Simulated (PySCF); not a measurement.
# PF3 (phosphorus trifluoride) at r2SCAN/STO-6G

Aim: the vertical singlet–triplet gap of PF3 (phosphorus trifluoride) at r2SCAN/STO-6G, from 2 runs. The job is set up through a Python script.

The results are computed with PySCF 2.14.0.

22 further runs of the same task are left out: 12 that didn't finish, 10 set aside as unsound or not needed.

**What is known from experiment.**

These values describe the free PF₃ molecule in the gas phase, a pyramidal symmetric top, and all come from reference works. The rotational constant for the axes perpendicular to the symmetry axis (A = B) is 7819.9 MHz, compiled from rotational spectroscopy [5]. Another compilation gives 0.260847 cm⁻¹ [4], which on conversion agrees to about 0.1 MHz.

All four fundamentals appear in two compilations each. The symmetric stretch ν₁ (A₁) is put at 893.2 cm⁻¹ [2] and 892 cm⁻¹ [3], and the symmetric bend ν₂ (A₁) at 486.5 cm⁻¹ [2] and 487 cm⁻¹ [3]. The degenerate stretch ν₃ (E) is put at 858.4 cm⁻¹ [2] and 860 cm⁻¹ [1], and the degenerate bend ν₄ (E) at 345.6 cm⁻¹ [2] and 344 cm⁻¹ [1]. Within each pair the difference is below 2 cm⁻¹. Because these are observed fundamentals, harmonic wavenumbers calculated for the static molecule should lie higher, by roughly 10 cm⁻¹ for the stretches.

The dipole moment is given as 1.03 D [9] and 1.0 D [7]. For the geometry, one work gives a P–F length of 157 pm and an F–P–F angle of 97.7° [6]. Another gives a length of 1.56 Å, from gas electron diffraction or microwave work [8].

The first ionisation energy is 12.30 eV [13]. This matches the vertical energy usually reported for PF₃; the adiabatic energy is lower. The electron affinity is given as −1 eV [13], the negative sign meaning that the anion lies above the neutral molecule and a free electron.

The enthalpy of formation is less settled. The standard value for the gas is given as −958.4 kJ/mol [10], whereas other compilations have about −919 kJ/mol. A value of −944.8 kJ/mol, derived from the reaction of CaF₂ with PCl₃ [12], is 13.6 kJ/mol less negative than the first. An older value for the ideal gas, formed from the elements at 0 K, is −224.0 ± 0.9 kcal/mol [11]. Any comparison must use the same reference form of phosphorus, since red phosphorus lies below white by roughly 18 kJ/mol per mole of atoms.

Three geometric values are doubtful. A P–F length of 1.54 Å [7] is an old value and is short against the usual 1.57 Å. The accompanying F–P–F angle of 104° [7] is also old and is clearly too wide, the usual angle being about 97.8°. An angle of 96.9°, from gas electron diffraction or microwave work [8], is much closer but still slightly low, and later gas-phase work favours the larger angle.

Sources

[1] a printed reference work, on vibrational frequencies and rotational constants of small molecules
[2] a printed reference work, on vibrational frequencies of pyramidal inorganic molecules and ions
[3] a printed reference work, on rotational constants, vibrational frequencies and rotation barriers of molecules
[4] a printed reference work, on rotational constants and geometries of four-atomic molecules
[5] a printed reference work, on rotational energy levels of symmetric rotor molecules
[6] a printed reference work, on bonding and geometry of period 3 fluorides
[7] a printed reference work, on dipole moments and bond data of small molecules
[8] a printed reference work, on shapes of AB3 molecules and bond angles
[9] a printed reference work, on dielectric and dipole properties of inorganic substances
[10] a printed reference work, on standard thermodynamic properties of inorganic substances
[11] a printed reference work, on enthalpies of formation of small gas molecules
[12] a printed reference work, on thermochemistry and electrode potentials of phosphorus compounds
[13] a printed reference work, on absolute electronegativity and hardness of atoms and ligands

The runs below aren't set against these values.

## Step 1: Starting point

PF3 has 4 atoms, charge 0, and is taken as a singlet. SMILES: `FP(F)F`. Geometry: relaxed at PBE0-D4/def2-TZVP.

Bond lengths: F1–P2 1.572 Å, P2–F3 1.572 Å, P2–F4 1.572 Å. Angles: F1–P2–F3 97.6°, F1–P2–F4 97.6°, F3–P2–F4 97.6°.

## Step 2: A single-point energy at r2SCAN/STO-6G

File input.py:

```python
from pyscf import gto, dft

mol = gto.Mole()
mol.atom = '''
F      0.834400    -0.663200     0.874500
P     -0.297500     0.314600     0.392300
F     -1.061900    -0.696500    -0.536900
F      0.525000     1.045200    -0.730000
'''
mol.spin = 0
mol.basis = 'sto-6g'
mol.verbose = 3
mol.charge = 0
mol.max_memory = 1860
mol.build()

ks = dft.RKS(mol, xc='r2scan')
ks.conv_tol = 1e-10
ks.grids.level = 5
ks.kernel()
if not ks.converged:
    ks = ks.newton().run(ks.mo_coeff, ks.mo_occ)

energy = ks.e_tot
print('Final energy', energy)
```

Started as:

```bash
$ OMP_NUM_THREADS=1 python input.py
```

What it wrote:

```text
converged SCF energy = -638.012630635382
Final energy -638.012630635382
```

It took 8.7 s on 1 thread of Arm Neoverse V1, shared host; peak memory 0.22 GiB.

## Step 3: The triplet

File job.py:

```python
from pyscf import gto, dft

mol = gto.M(
    atom='''
F        0.834400      -0.663200       0.874500
P       -0.297500       0.314600       0.392300
F       -1.061900      -0.696500      -0.536900
F        0.525000       1.045200      -0.730000
''',
    spin=2,
    max_memory=1860,
    basis='sto-6g',
    charge=0,
    verbose=3,
)

myscf = dft.UKS(mol)
myscf.xc = 'r2scan'
myscf.grids.level = 5
myscf.conv_tol = 1e-10
myscf.kernel()
if not myscf.converged:
    myscf = myscf.newton().run(myscf.mo_coeff, myscf.mo_occ)

etot = myscf.e_tot
print('E(%s) = %.9f' % ('R2SCAN', etot))
```

Started as:

```bash
$ OMP_NUM_THREADS=1 python job.py
```

What it wrote:

```text
WARN: HOMO 0.0684924048083254 >= LUMO -0.309693042946251

WARN: HOMO 0.178393352237879 >= LUMO 0.00386524039241437

WARN: HOMO 0.179167588246641 >= LUMO -0.0447538690555919

WARN: HOMO 0.195543151179929 >= LUMO -0.0514737665398552

WARN: HOMO 0.191949085546393 >= LUMO -0.0601308058857905

WARN: HOMO 0.191532032799825 >= LUMO -0.0609928079369669

WARN: HOMO 0.192102388844823 >= LUMO -0.0609386602423354

WARN: HOMO 0.192084564529544 >= LUMO -0.0609100447638838

WARN: HOMO 0.192098499737538 >= LUMO -0.0608853027523157

WARN: HOMO 0.192098377837828 >= LUMO -0.0608843680355911

WARN: HOMO 0.192097992660192 >= LUMO -0.0608848312481718

WARN: HOMO 0.19209766814349 >= LUMO -0.0608843249101693

WARN: HOMO 0.191853156483354 >= LUMO -0.0608191626835916

WARN: HOMO 0.191817213430323 >= LUMO -0.0608089301661882

WARN: HOMO 0.191805768223989 >= LUMO -0.0608067525232196

WARN: HOMO 0.191855585739846 >= LUMO -0.0608189611816937

WARN: HOMO 0.191907563811203 >= LUMO -0.0608319151608324

WARN: HOMO 0.192006245019583 >= LUMO -0.0608573053832565

WARN: HOMO 0.191973292545199 >= LUMO -0.0608500497617064

WARN: HOMO 0.192072573407732 >= LUMO -0.0608735315087485

WARN: HOMO 0.191960390371496 >= LUMO -0.0608440269365125

WARN: HOMO 0.191961050468536 >= LUMO -0.0608434873019968

WARN: HOMO 0.192116441871586 >= LUMO -0.0608797943915858

WARN: HOMO 0.192075842881169 >= LUMO -0.0608704120450183

WARN: HOMO 0.192086862732078 >= LUMO -0.0608730127371002

WARN: HOMO 0.192092904114518 >= LUMO -0.0608743963265634

WARN: HOMO 0.192094309913798 >= LUMO -0.0608747226586409

WARN: HOMO 0.192094246354694 >= LUMO -0.0608746371965999

converged SCF energy = -637.728970128732  <S^2> = 2.0018166  2S+1 = 3.0012108
E(R2SCAN) = -637.728970129
```

Wall time 26 s (1 thread of Arm Neoverse V1, shared host); peak memory 0.23 GiB.

## Step 4: Outcome

Level: r2SCAN/STO-6G.

```
                                        quantity          value
                           singlet: total energy  -638.01263 Eh
                          singlet: dipole moment         0.73 D
                            singlet: HOMO energy       -2.73 eV
                            singlet: LUMO energy        5.85 eV
                          singlet: HOMO–LUMO gap        8.59 eV
                           triplet: total energy  -637.72897 Eh
                          triplet: dipole moment         0.80 D
                                   triplet: ⟨S²⟩          2.002
vertical energy of the triplet above the singlet       7.719 eV
```

What this shows: At this shape the triplet lies 7.72 eV (178 kcal/mol) above the singlet. In a minimal basis such a difference can be off by several eV, whatever the method. Mulliken charges (singlet) run from -0.25 on F1 to +0.76 on P2. Mulliken charges (triplet) run from -0.21 on F4 to +0.61 on P2; they depend strongly on the basis.
